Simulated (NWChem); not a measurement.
# GeH3F (fluorogermane) at 5 levels

Wanted: a comparison of 5 runs (SVWN5/aug-cc-pVDZ, BLYP/aug-cc-pVDZ, PBE/aug-cc-pVDZ, CCSD/aug-cc-pVDZ, CCSD(T)/aug-cc-pVDZ) of GeH3F (fluorogermane). 

The calculation is run with NWChem 7.3.0.

**Experimental background.**

Vibrational spectroscopy of the gas gives all six fundamentals of this C₃ᵥ molecule, here as compiled values. The Ge–H stretches lie at 2120.6 cm⁻¹ (ν₁, a₁) and 2131.8 cm⁻¹ (ν₄, e) [1]. The GeH₃ deformations follow at 859.0 cm⁻¹ (ν₂, a₁) and 874.2 cm⁻¹ (ν₅, e), the Ge–F stretch at 689.1 cm⁻¹ (ν₃, a₁) and the GeH₃ rock at 642.5 cm⁻¹ (ν₆, e) [1]. These are observed fundamentals, so they include anharmonicity. It matters most for the Ge–H stretches, where harmonic wavenumbers lie higher by very roughly 70 cm⁻¹.

Microwave and infrared spectroscopy together give a Ge–F bond length of 1.732 Å in the gas, also a compiled value [2]. Zero-point motion generally makes a bond length derived from rotational constants slightly longer than the equilibrium one, here by perhaps a few thousandths of an ångström.

Photoelectron spectroscopy of the gas gives a compiled vertical ionisation energy of 12.3 eV for the 2e orbital [3]. The label counts valence orbitals only, since an all-electron numbering would also include e orbitals of the germanium core. The matching calculated quantity is the energy difference between cation and neutral molecule, both at the neutral geometry; an adiabatic value would also include the relaxation of the cation.

Sources

[1] a printed reference work, on vibrational frequencies of small polyatomic molecules
[2] a printed reference work, on gas-phase molecular structures, bond lengths and angles
[3] a printed reference work, on photoelectron ionization energies of small inorganic molecules

This is context; the session makes no direct comparison.

### Step 1. Starting point

GeH3F: 5 atoms, total charge 0, spin state singlet. As SMILES, `[F][GeH3]`. The shape is that of a PBE0-D4/def2-TZVP optimisation.

Bond lengths: F1–Ge2 1.742 Å, Ge2–H3 1.533 Å, Ge2–H4 1.533 Å, Ge2–H5 1.533 Å. Angles: F1–Ge2–H3 106.2°, F1–Ge2–H4 106.2°, F1–Ge2–H5 106.3°, H3–Ge2–H4 112.5°, H3–Ge2–H5 112.5°, H4–Ge2–H5 112.5°.

### Step 2. Energy and forces at SVWN5/aug-cc-pVDZ (run 1)

fgeh3.xyz reads:

```xyz
5
FGeH3
F     -1.046500     0.474300     1.162200
Ge     0.068200    -0.041600    -0.072800
H      1.331000    -0.512000     0.658600
H     -0.627800    -1.178000    -0.831200
H      0.325100     1.183600    -0.958100
```

fgeh3.nw reads:

```
start fgeh3
title "FGeH3"
memory 2200 mb

geometry noautosym nocenter noautoz
   load format xyz fgeh3.xyz
end

basis spherical bse
   * library aug-cc-pVDZ
end

dft
   xc slater vwn_5
   grid xfine
   convergence energy 1e-08
   iterations 100
   mulliken
   print low
end

task dft gradient
```

On the command line:

```console
nwchem fgeh3.nw > fgeh3.out
```

The program printed:

```text
[...]
 d= 0,ls=0.0,diis     1  -2174.7495064112 -2.30D+03  2.16D-02  8.23D-01    12.6
[...]
 d= 0,ls=0.0,diis    10  -2174.8303014854 -6.68D-11  1.27D-07  1.00D-10    74.7
         Total DFT energy =    -2174.830301485436
      One electron energy =    -3286.793663170262
           Coulomb energy =     1071.952221095543
    Exchange-Corr. energy =      -86.687898524000
 Nuclear repulsion energy =      126.699039113282
[...]
      Total Density - Mulliken Population Analysis
     ---------------------------------------------
    Atom       Charge   Shell Charges
 -----------   ------   -------------------------------------------------------
    1 F    9     9.53   2.01  0.88  1.03  0.15  3.31  1.99  0.15  0.00  0.01
    2 Ge  32    32.18   2.00  2.00  2.04  0.96  0.52  0.02  6.00  6.02  1.49  0.91  0.01  9.89  0.27  0.05
    3 H    1     0.76   0.68  0.09 -0.01  0.01 -0.00
    4 H    1     0.76   0.68  0.09 -0.01  0.01 -0.00
    5 H    1     0.76   0.68  0.09 -0.01  0.01 -0.00
[...]
                         DFT ENERGY GRADIENTS
    atom               coordinates                        gradient
                 x          y          z           x          y          z
   1 F      -1.977598   0.896297   2.196240    0.006589  -0.003058  -0.007296
   2 Ge      0.128879  -0.078613  -0.137572   -0.006078   0.002842   0.006730
   3 H       2.515225  -0.967540   1.244574   -0.002054   0.000727  -0.001781
   4 H      -1.186370  -2.226097  -1.570740    0.001673   0.001984   0.001054
   5 H       0.614350   2.236680  -1.810546   -0.000130  -0.002495   0.001292
 Task  times  cpu:      118.9s     wall:      118.9s
 Total times  cpu:      119.0s     wall:      119.0s
```

Run time: 2 min. Hardware: 1 thread of Intel Xeon Platinum 8488C (Sapphire Rapids), shared host; peak memory 0.12 GiB.

### Step 3. Energy and gradient at BLYP/aug-cc-pVDZ (run 2)

fgeh3.nw reads:

```
start fgeh3
title "FGeH3 BLYP"
memory total 2200 mb

geometry units angstroms noautosym nocenter noautoz
 F    -1.046500    0.474300    1.162200
 Ge    0.068200   -0.041600   -0.072800
 H     1.331000   -0.512000    0.658600
 H    -0.627800   -1.178000   -0.831200
 H     0.325100    1.183600   -0.958100
end

basis "ao basis" spherical bse
 * library aug-cc-pVDZ
end

dft
 xc becke88 lyp
 grid xfine
 convergence energy 1e-08
 maxiter 100
 mulliken
end

task dft gradient
```

On the command line:

```console
nwchem fgeh3.nw > fgeh3.out
```

The program printed:

```text
[...]
          Wavefunction type:  closed shell.
          No. of atoms     :     5
          No. of electrons :    44
[...]
          Charge           :     0
          Spin multiplicity:     1
[...]
          AO basis - number of functions:    86
[...]
              XC Information
              --------------
                    Becke 1988 Exchange Functional  1.000
              Lee-Yang-Parr Correlation Functional  1.000
[...]
 d= 0,ls=0.0,diis     1  -2178.6168630034 -2.31D+03  2.03D-02  5.90D-01    10.0
[...]
 d= 0,ls=0.0,diis     8  -2178.6874446543  1.12D-10  8.04D-07  1.55D-08    63.0
         Total DFT energy =    -2178.687444654277
      One electron energy =    -3286.596721432150
           Coulomb energy =     1071.802081487364
    Exchange-Corr. energy =      -90.591843822773
 Nuclear repulsion energy =      126.699039113282
[...]
  wavefunction    = closed shell
                         DFT ENERGY GRADIENTS
    atom               coordinates                        gradient
                 x          y          z           x          y          z
   1 F      -1.977598   0.896297   2.196240    0.018610  -0.008621  -0.020613
   2 Ge      0.128879  -0.078613  -0.137572   -0.015569   0.007235   0.017245
   3 H       2.515225  -0.967540   1.244574   -0.004719   0.001750  -0.002756
   4 H      -1.186370  -2.226097  -1.570740    0.002619   0.004235   0.002826
   5 H       0.614350   2.236680  -1.810546   -0.000941  -0.004598   0.003298
[...]
```

Run time: 99 s. Hardware: 1 thread of Intel Xeon Platinum 8488C (Sapphire Rapids), shared host; peak memory 0.13 GiB.

### Step 4. Energy and forces at PBE/aug-cc-pVDZ (run 3)

run.py reads:

```python
from ase import Atoms
from ase.calculators.nwchem import NWChem

molecule = Atoms(['F', 'Ge', 'H', 'H', 'H'], positions=[
    [-1.046500, 0.474300, 1.162200],
    [0.068200, -0.041600, -0.072800],
    [1.331000, -0.512000, 0.658600],
    [-0.627800, -1.178000, -0.831200],
    [0.325100, 1.183600, -0.958100],
])

calc = NWChem(
    label='fgeh3',
    theory='dft',
    memory='2200 mb',
    basis='aug-cc-pVDZ',
    basispar='spherical bse',
    dft={'xc': 'xpbe96 cpbe96', 'mult': '1', 'grid': 'xfine', 'convergence': 'energy 1e-08', 'iterations': '100', 'mulliken': None},
)
molecule.calc = calc

forces = molecule.get_forces()
e = molecule.get_potential_energy()
print(f"E = {e:.6f} eV")
print("forces (eV/A):")
for s, f in zip(molecule.symbols, forces):
    print(f"{s:2s} {f[0]:10.5f} {f[1]:10.5f} {f[2]:10.5f}")
print("dipole (e A):", molecule.get_dipole_moment().round(4))
```

On the command line:

```console
export ASE_NWCHEM_COMMAND="nwchem PREFIX.nwi > PREFIX.nwo"
python run.py
```

The program printed:

```text
E = -59272.634623 eV
forces (eV/A):
F    -0.78887    0.36556    0.87376
Ge    0.65471   -0.30447   -0.72515
H     0.21191   -0.07847    0.12547
H    -0.11914   -0.19052   -0.12640
H     0.04139    0.20790   -0.14763
dipole (e A): [ 0.2766 -0.1279 -0.3065]
```

The calculator wrote fgeh3.nwi:

```
title "fgeh3"

permanent_dir fgeh3

scratch_dir fgeh3

start fgeh3

geometry units angstrom nocenter noautosym noautoz
  F  -1.0465000000000000e+00 4.7430000000000000e-01 1.1621999999999999e+00
  Ge 6.8199999999999997e-02 -4.1599999999999998e-02 -7.2800000000000004e-02
  H  1.3310000000000000e+00 -5.1200000000000001e-01 6.5859999999999996e-01
  H  -6.2780000000000002e-01 -1.1779999999999999e+00 -8.3120000000000005e-01
  H  3.2510000000000000e-01 1.1836000000000000e+00 -9.5809999999999995e-01
end

memory 2200 mb

basis spherical bse noprint
   * library aug-cc-pVDZ
end

dft
  xc xpbe96 cpbe96
  mult 1
  grid xfine
  convergence energy 1e-08
  iterations 100
  mulliken
end

task dft gradient
```

fgeh3.nwo:

```text
Northwest Computational Chemistry Package (NWChem) 7.3.0
             --------------------------------------------------------

           Job information
           ---------------

    nwchem branch   = 7.3.0
    use scalapack   = T
    input           = fgeh3.nwi
    prefix          = fgeh3.
    data base       = fgeh3/fgeh3.db
    status          = startup
    nproc           =        1

           Memory information
           ------------------

[... 5 lines left out ...]
    hardfail = no
[... 99 lines left out ...]
  convergence criterion.
[... 39 lines left out ...]
          Spatial weights used:  Erf1
[... 32 lines left out ...]
 1-e energy   =   -3286.759949
[... 41 lines left out ...]
           Coulomb energy =     1072.030705275961
[... 679 lines left out ...]
          Convergence on density requested:  1.00D-05
[... 25 lines left out ...]
          total energy or number of iterations.
[... 36 lines left out ...]
                 ----------------------------------------
                 |  Time  |  1-e(secs)   |  2-e(secs)   |
                 ----------------------------------------
                 |  CPU   |       0.01   |      27.16   |
                 ----------------------------------------
                 |  WALL  |       0.01   |      27.16   |
                 ----------------------------------------

 Task  times  cpu:       91.0s     wall:       91.0s
 Total times  cpu:       91.1s     wall:       91.1s
```

Run time: 93 s. Hardware: 1 thread of Intel Xeon Platinum 8488C (Sapphire Rapids), shared host; peak memory 0.13 GiB.

Run 4 isn't shown in full; the table further down has it.

### Step 5. The energy at CCSD(T)/aug-cc-pVDZ (run 5)

input.nw reads:

```
start input
title "FGeH3"
memory total 2200 mb

geometry noautosym nocenter noautoz
  F     -1.046500     0.474300     1.162200
  Ge     0.068200    -0.041600    -0.072800
  H      1.331000    -0.512000     0.658600
  H     -0.627800    -1.178000    -0.831200
  H      0.325100     1.183600    -0.958100
end

basis spherical bse
  F library aug-cc-pVDZ
  Ge library aug-cc-pVDZ
  H library aug-cc-pVDZ
end

scf
  thresh 1e-08
  maxiter 80
end

ccsd
  freeze core 10
  maxiter 60
end

task ccsd(t) energy
```

On the command line:

```console
nwchem input.nw > input.out
```

The program printed:

```text
[...]
  functions       =    86
[...]
  wavefunction    = RHF
[...]
         Total SCF energy =  -2176.558247409251
      One-electron energy =  -3287.960794634286
      Two-electron energy =    984.703508111753
 Nuclear repulsion energy =    126.699039113282
        Time for solution =     82.7s
[...]
 Total MP2 energy:          -2176.898852353079747
[...]
             energy      energy      error      ampl     ampl      Block
                                                time     time      time
[...]
 Total CCSD energy:          -2176.921797089099528
[...]
 Total CCSD+T(CCSD) energy:          -2176.931758069923035
[...]
 Total CCSD(T) energy:               -2176.930665169115855
[...]
```

Run time: 4.6 min. Hardware: 1 thread of Intel Xeon Platinum 8488C (Sapphire Rapids), shared host; peak memory 0.24 GiB.

### Step 6. The series

| run | level | task | integration grid | energy (Eh) | largest force (eV/Å) | wall time |
| --- | --- | --- | --- | --- | --- | --- |
| 1 | SVWN5/aug-cc-pVDZ | gradient | xfine | -2174.830301 | 0.529 | 2 min |
| 2 | BLYP/aug-cc-pVDZ | gradient | xfine | -2178.687445 | 1.495 | 99 s |
| 3 | PBE/aug-cc-pVDZ | gradient | xfine | -2178.229164 | 1.233 | 93 s |
| 4 | CCSD/aug-cc-pVDZ | energy | – | -2176.921797 | – | 3.9 min |
| 5 | CCSD(T)/aug-cc-pVDZ | energy | – | -2176.930665 | – | 4.6 min |

### Step 7. Summary of results

```
                                           quantity           value
                                run 5: total energy  -2176.93067 Eh
         run 5: HOMO energy (Hartree–Fock orbitals)       -13.23 eV
         run 5: LUMO energy (Hartree–Fock orbitals)         1.01 eV
       run 5: HOMO–LUMO gap (Hartree–Fock orbitals)        14.24 eV
run 5: correlation energy (10 core orbitals frozen)      -372.4 mEh
                              run 5: (T) correction       -8.87 mEh
```

**Reading.** Totals of different functionals can't be ranked against each other. All runs together took 14 min, the longest 4.6 min.
